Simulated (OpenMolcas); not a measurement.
# GeH3Cl (chlorogermane): CCSD(T)/pcseg-0

What is the energy change on altering one bond length of GeH3Cl (chlorogermane) at CCSD(T)/pcseg-0? 

The calculation is run with OpenMolcas 26.06.

**Experimental background.**

The values here refer to the free GeH₃Cl molecule, a symmetric top of C₃ᵥ symmetry, and all are compiled values from reference works. The Ge–Cl bond length is 2.150 Å, from infrared and microwave spectroscopy of the gas [3]. The total electric dipole moment in the gas phase is 2.13 ± 0.02 D [2].

Vibrational spectroscopy of the gas gives all six fundamentals, three of species a₁ and three doubly degenerate ones of species e. The Ge–H stretches lie at 2121 cm⁻¹ (ν₁, a₁) and 2129.1 cm⁻¹ (ν₄, e) [1]. The GeH₃ deformations follow at 848 cm⁻¹ (ν₂, a₁) and 874.7 cm⁻¹ (ν₅, e), and the GeH₃ rock at 603.9 cm⁻¹ (ν₆, e) [1]. The lowest fundamental, mainly the Ge–Cl stretch, is at 423 cm⁻¹ (ν₃, a₁) [1]. The two Ge–H stretches are thus only about 8 cm⁻¹ apart, with the degenerate one higher, while the two deformations differ by about 27 cm⁻¹ in the same order.

These are observed fundamentals, and anharmonicity places the two Ge–H stretches some tens of cm⁻¹ below the corresponding harmonic frequencies, with much smaller effects expected for the Ge–Cl stretch. The compiled values suit a general check of a calculation better than a fine test.

Sources

[1] a printed reference work, on vibrational frequencies of small polyatomic molecules
[2] a printed reference work, on gas-phase electric dipole moments of inorganic molecules
[3] a printed reference work, on gas-phase molecular structures, bond lengths and angles

The runs below aren't set against these values.

## (1) The system as given

GeH3Cl: 5 atoms, total charge 0, spin state singlet. As SMILES, `[Cl][GeH3]`. The shape is that of a PBE0-D4/def2-TZVP optimisation.

Bond lengths: Cl1–Ge2 2.155 Å, Ge2–H3 1.532 Å, Ge2–H4 1.532 Å, Ge2–H5 1.532 Å. Angles: Cl1–Ge2–H3 107.1°, Cl1–Ge2–H4 107.1°, Cl1–Ge2–H5 107.1°, H3–Ge2–H4 111.7°, H3–Ge2–H5 111.7°, H4–Ge2–H5 111.7°.

## (2) The energy at CCSD(T)/pcseg-0

File mol.xyz:

```xyz
5

Cl    -1.875800    -0.025100     0.641300
Ge     0.161800    -0.013900    -0.060600
H      0.160400     0.656200    -1.438100
H      0.619000    -1.473700    -0.140600
H      0.984500     0.782900     0.956700
```

File job.inp:

```
&GATEWAY
BasLib = $CurrDir
Coord = mol.xyz
Basis = pcseg-0
Group = NoSym
&SEWARD
&SCF
PrOrbitals = 1 1
&RASSCF
FileOrb = $Project.ScfOrb
Spin = 1
Nactel = 0 0 0
Inactive = 26
Ras2 = 0
OutOrbitals = Canonical
OrbListing = Nothing
&MOTRA
JobIph
Frozen = 14
&CCSDT
CCT
Triples = 2
Iterations = 50
Extrapolation = 5 4
```

The basis set pcseg-0 is read from a file made from the Basis Set Exchange's data (not shown).

The run is started by

```
$ export MOLCAS_MEM=1860
$ pymolcas job.inp > job.log
```

Standard output:

```text
--- Start Module: gateway ---

                                              &GATEWAY

                       available to each process: 1.9 GB of memory, 1 thread

 Basis Set     1 Label: CL.PCSEG-0
 Basis set is read from library:.
 basistype.tbl is not found

 Basis Set     2 Label: GE.PCSEG-0
 Basis set is read from library:.
 basistype.tbl is not found

 Basis Set     3 Label: H.PCSEG-0
 Basis set is read from library:.
 basistype.tbl is not found

++    Symmetry information:
      ---------------------

                    Character Table for C1

                             E
                    a        1  x, y, xy, Rz, z, xz, Ry, yz, Rx, I
--

++    Basis set information:
      ----------------------

      Basis set label: CL.PCSEG-0.........

      Electronic valence basis set:
      ------------------
      Associated Effective Charge  17.000000 au
      Associated Actual Charge     17.000000 au
      Nuclear Model: Point charge

      Shell  nPrim  nBasis  Cartesian Spherical Contaminant
         s       9       4        X
         p       6       3        X

      Basis set label: GE.PCSEG-0.........

      Electronic valence basis set:
      ------------------
      Associated Effective Charge  32.000000 au
      Associated Actual Charge     32.000000 au
      Nuclear Model: Point charge

      Shell  nPrim  nBasis  Cartesian Spherical Contaminant
         s      11       5        X
         p       8       4        X
         d       4       1                 X

      Basis set label: H.PCSEG-0.........

      Electronic valence basis set:
      ------------------
      Associated Effective Charge   1.000000 au
      Associated Actual Charge      1.000000 au
      Nuclear Model: Point charge

      Shell  nPrim  nBasis  Cartesian Spherical Contaminant
         s       3       2        X
--

++    Molecular structure info:
      -------------------------

                    ************************************************
                    **** Cartesian Coordinates / bohr, angstrom ****
                    ************************************************

     Center  Label                x              y              z                     x              y              z
        1      CL1             -3.544748      -0.047432       1.211881             -1.875800      -0.025100       0.641300
        2      GE2              0.305758      -0.026267      -0.114517              0.161800      -0.013900      -0.060600
        3      H3               0.303112       1.240038      -2.717615              0.160400       0.656200      -1.438100
        4      H4               1.169740      -2.784889      -0.265695              0.619000      -1.473700      -0.140600
        5      H5               1.860435       1.479467       1.807901              0.984500       0.782900       0.956700

                    ***************************************
                    *    InterNuclear Distances / bohr    *
                    ***************************************

               1 CL1           2 GE2           3 H3            4 H4            5 H5
    1 CL1      0.000000
    2 GE2      4.072613        0.000000
    3 H3       5.648411        2.894763        0.000000
    4 H4       5.648301        2.894705        4.791972        0.000000
    5 H5       5.648245        2.894814        4.791960        4.791826        0.000000

                    *******************************************
                    *    InterNuclear Distances / angstrom    *
                    *******************************************

               1 CL1           2 GE2           3 H3            4 H4            5 H5
    1 CL1      0.000000
    2 GE2      2.155134        0.000000
    3 H3       2.989011        1.531843        0.000000
    4 H4       2.988952        1.531812        2.535802        0.000000
    5 H5       2.988922        1.531870        2.535796        2.535725        0.000000

                    **************************************
                    *    Valence Bond Angles / degree    *
                    **************************************
                          Atom centers                 Phi
                      3 H3       2 GE2      4 H4       111.73
                      3 H3       2 GE2      5 H5       111.72
                      4 H4       2 GE2      5 H5       111.72
--

            Nuclear Potential Energy            176.39382188 au

--- Stop Module: gateway /rc=_RC_ALL_IS_WELL_ ---

--- Start Module: seward ---

                                              &SEWARD

                       available to each process: 1.9 GB of memory, 1 thread

               SEWARD will generate:
                  Multipole Moment integrals up to order  2
                  Kinetic Energy integrals
                  Nuclear Attraction integrals (point charge)
                  One-Electron Hamiltonian integrals
                  Velocity integrals
                  Orbital angular momentum around ( -0.8756  -0.0328   0.2924 )
                  Velocity quadrupole around ( -0.8756  -0.0328   0.2924 )
                  Two-Electron Repulsion integrals

                   Integrals are discarded if absolute value <: 1.00E-14
                   Integral cutoff threshold is set to       <: 1.00E-16

            Nuclear Potential Energy            176.39382188 au

      Basis set specifications :
      Symmetry species         a
      Basis functions           41

--- Stop Module: seward /rc=_RC_ALL_IS_WELL_ ---

--- Start Module: scf ---

                                                &SCF

                       available to each process: 1.9 GB of memory, 1 thread

[... 15 lines left out ...]
      Nuclear repulsion energy =  176.39382188
[... 40 lines left out ...]
++ Convergence information
                                   SCF        iterations: Energy and convergence statistics
[... 16 lines left out ...]
       Convergence after   9 Iterations
[... 3 lines left out ...]
 *                                             SCF/KS-DFT Program, Final results                                             *
 *                                                       Final Results                                                       *
[... 63 lines left out ...]
      Dipole Moment (debye):
[... 34 lines left out ...]
      Nuclear repulsion energy =  176.39382188
[... 68 lines left out ...]
                                         RASSCF iterations: Energy and convergence statistics
[... 9 lines left out ...]
      Convergence after  4 iterations
[... 2 lines left out ...]
      Natural orbitals and occupation numbers for root  1
[... 2 lines left out ...]
      *                                                    Final results                                                     *
[... 2 lines left out ...]
++    Final optimization conditions:
[... 3 lines left out ...]
      RASSCF energy for state  1                  -2533.39250998
[... 9 lines left out ...]
      Final state energy(ies):
[... 2 lines left out ...]
::    RASSCF root number  1 Total energy:  -2533.39250998
      Von Neumann Entropy (Root   1) = -0.00000
[... 28 lines left out ...]
      Dipole Moment (debye):
[... 12 lines left out ...]
      Natural orbitals for root   1 are written to the RASORB.1 file
      Spin density orbitals for root   1 are written to the SPDORB.1 file
[... 9 lines left out ...]
      *** WARNING: Default frozen orbitals is overwritten by user input.
[... 17 lines left out ...]
      Nuclear repulsion energy =  176.39382188
[... 31 lines left out ...]
      Symmetry species                           1
      Frozen orbitals                           14
      Deleted orbitals                           0

      Wave function specifications from previous RASSCF:
      --------------------------------------------------

      Number of closed shell electrons          52
      Number of electrons in active shells       0
      Max number of holes in RAS1 space          0
      Max number of electrons in RAS3 space      0
      Number of inactive orbitals               26
      Number of active orbitals                  0
      Number of secondary orbitals              15
      Spin quantum number                      0.0
      State symmetry                             1
      Number of configuration state fnc.         1
      Number of root(s) available                1
      CI root used                               1
      This is a closed shell RHF reference function

      Orbital specifications from previous RASSCF:
      --------------------------------------------

      Symmetry species                           1
      Frozen orbitals                            0
      Inactive orbitals                         26
      Active orbitals                            0
      Secondary orbitals                        15
      Deleted orbitals                           0
      Number of basis functions                 41

      SCF energy:  -2533.39250998
      -----------

      Required WRK size-sum :               240183

      Wave function specifications:
      -----------------------------

      Spin mutiplicity                           1
      State symmetry                             1

      Orbital specifications:
      -----------------------

      Symmetry species                           1
      Total no. of orbitals                     27
      No. of occupied orbitals with alpha spin  12
      No. of occupied orbitals with beta spin   12
      No. of virtual orbitals with alpha spin   15
      No. of virtual orbitals with beta spin    15

      Methods and options:
      --------------------

      Max no. of iterations                  50
      Type of denominators                  diagonal Fock matrix elements
      energy convergence criterium                0.00000010000000

 DIIS EXTRAPOLATION USED     : YES
 FIRST ITERATION OF EXT.     :  5
 EXTRAPOLATION CYCLE         :  4

 SPIN ADAPTATION             : NONE
 RST. INF. WILL BE SAVED IN  : RSTART
 PREFERENCE MATRIX MULT.     : NORMAL
 DENOMINATOR SHIFT FOR OCC.  :      0.00000
 DENOMINATOR SHIFT FOR VIRT. :      0.00000
 LEVEL OF OUTPUT PRINTING    : MINIMAL
 INPUT/OUTPUT HANDLING       : Standard SQ
 MATRIX OPERATIONS           : ESSL

  nProcs, myRank                    1                    0
  Basic Work space requirements    :               304776
  Max Size            232498275
  Final Work space requirements    :               336852
  Allocation of work space   : Done

      Iteration       Total enegy      Corr. energy      Difference
          1        -2533.49991093      -0.10740095      -0.10740095
          2        -2533.51687164      -0.12436167      -0.01696071
          3        -2533.52207706      -0.12956708      -0.00520542
[... 7 lines of this table left out ...]
         11        -2533.52458453      -0.13207455      -0.00000004
      Convergence after                    12  Iterations

      Total energy (diff) :   -2533.52458453      -0.00000004
      Correlation energy  :        -0.1320745474229
      Reference energy    :     -2533.3925099791222
      E1aa   contribution :       0.00000000
      E1bb   contribution :       0.00000000
      E2aaaa contribution :      -0.00900749
      E2bbbb contribution :      -0.00900749
      E2abab contribution :      -0.11405957

 Five largest amplitudes of :T1aa
  SYMA   SYMB   SYMI   SYMJ     A      B      I      J     VALUE
    1      0      1      0      1      0     10      0    -0.0176026846
    1      0      1      0      2      0      7      0    -0.0102684121
    1      0      1      0      3      0      9      0     0.0101254045
    1      0      1      0      4      0      8      0    -0.0101233218
    1      0      1      0      4      0     11      0     0.0079732285
 Euclidian norm is :     0.0306690611

 Five largest amplitudes of :T1bb
  SYMA   SYMB   SYMI   SYMJ     A      B      I      J     VALUE
    1      0      1      0      1      0     10      0    -0.0176026846
    1      0      1      0      2      0      7      0    -0.0102684121
    1      0      1      0      3      0      9      0     0.0101254045
    1      0      1      0      4      0      8      0    -0.0101233218
    1      0      1      0      4      0     11      0     0.0079732285
 Euclidian norm is :     0.0306690611

 Five largest amplitudes of :T2aaaa
  SYMA   SYMB   SYMI   SYMJ     A      B      I      J     VALUE
    1      1      1      1      4      1     11     10     0.0142620009
    1      1      1      1      3      1     12     10     0.0142608154
    1      1      1      1     14     13     12     11    -0.0122437256
    1      1      1      1     13      1     12     10    -0.0095180159
    1      1      1      1     14      1     11     10     0.0095178926
 Euclidian norm is :     0.0600040838

 Five largest amplitudes of :T2bbbb
  SYMA   SYMB   SYMI   SYMJ     A      B      I      J     VALUE
    1      1      1      1      4      1     11     10     0.0142620009
    1      1      1      1      3      1     12     10     0.0142608154
    1      1      1      1     14     13     12     11    -0.0122437256
    1      1      1      1     13      1     12     10    -0.0095180159
    1      1      1      1     14      1     11     10     0.0095178926
 Euclidian norm is :     0.0600040838

 Five largest amplitudes of :T2abab
  SYMA   SYMB   SYMI   SYMJ     A      B      I      J     VALUE
    1      1      1      1      1      1     10     10    -0.0586758569
    1      1      1      1      3      3      9      9    -0.0378158276
    1      1      1      1      4      4      8      8    -0.0378038992
    1      1      1      1      2      2      8      8    -0.0304888409
    1      1      1      1      2      2      9      9    -0.0304618329
 Euclidian norm is :     0.2600388174

      Happy Landing!

  **********************************
   Triples Contribution Calculation
  **********************************

 NORB  27
 NOA   12
 NOB   12
 NVA   15
 NVB   15

 NUMBER OF IRREPS             :  1
 MULTIPLICITY                 :  1
 OVERALL SYMMETRY STATE       :  1
 METHOD                       : CCSD+T(CCSD)+<T3(1)WT1> = CCSD(T)
 TYPE OF DENOMINATOR          : DIAGONAL
 SPIN ADAPTATION             : NONE
 CCSD RESULTS LOAD FROM FILE : RSTART
 PREFERENCE MATRIX MULT.     : NORMAL
 DENOMINATOR SHIFT FOR OCC.  :  0.00000E+00
 DENOMINATOR SHIFT FOR VIRT. :  0.00000E+00
 LEVEL OF OUTPUT PRINTING    : MINIMAL
 INPUT/OUTPUT HANDLING       : Standard SQ
 MATRIX HANDLING             : ESSL
 IJ CYCLE SEGMENTED          : NO

  Work space requirements :               187110
  Allocation of work space : Done
       CCSD     =     -2533.5245845265454
       T3 corr. =        -0.0019774176402
       CCSD + T3=     -2533.5265619441852
  T3 energy decomposition into spin parts
  Eaaa =  -3.0719160056223987E-005
  Eaab =  -9.5798966005169843E-004
  Eabb =  -9.5798966005169810E-004
  Ebbb =  -3.0719160056223987E-005

      Happy Landing!

--- Stop Module: ccsdt /rc=_RC_ALL_IS_WELL_ ---

.##################.
.# Happy landing! #.
.##################.

    Timing: Wall=2.86 User=2.17 System=0.67
```

It took 3.3 s on 1 thread of Arm Neoverse V1, shared host; peak memory 0.37 GiB.

[end of part 1 of 2]
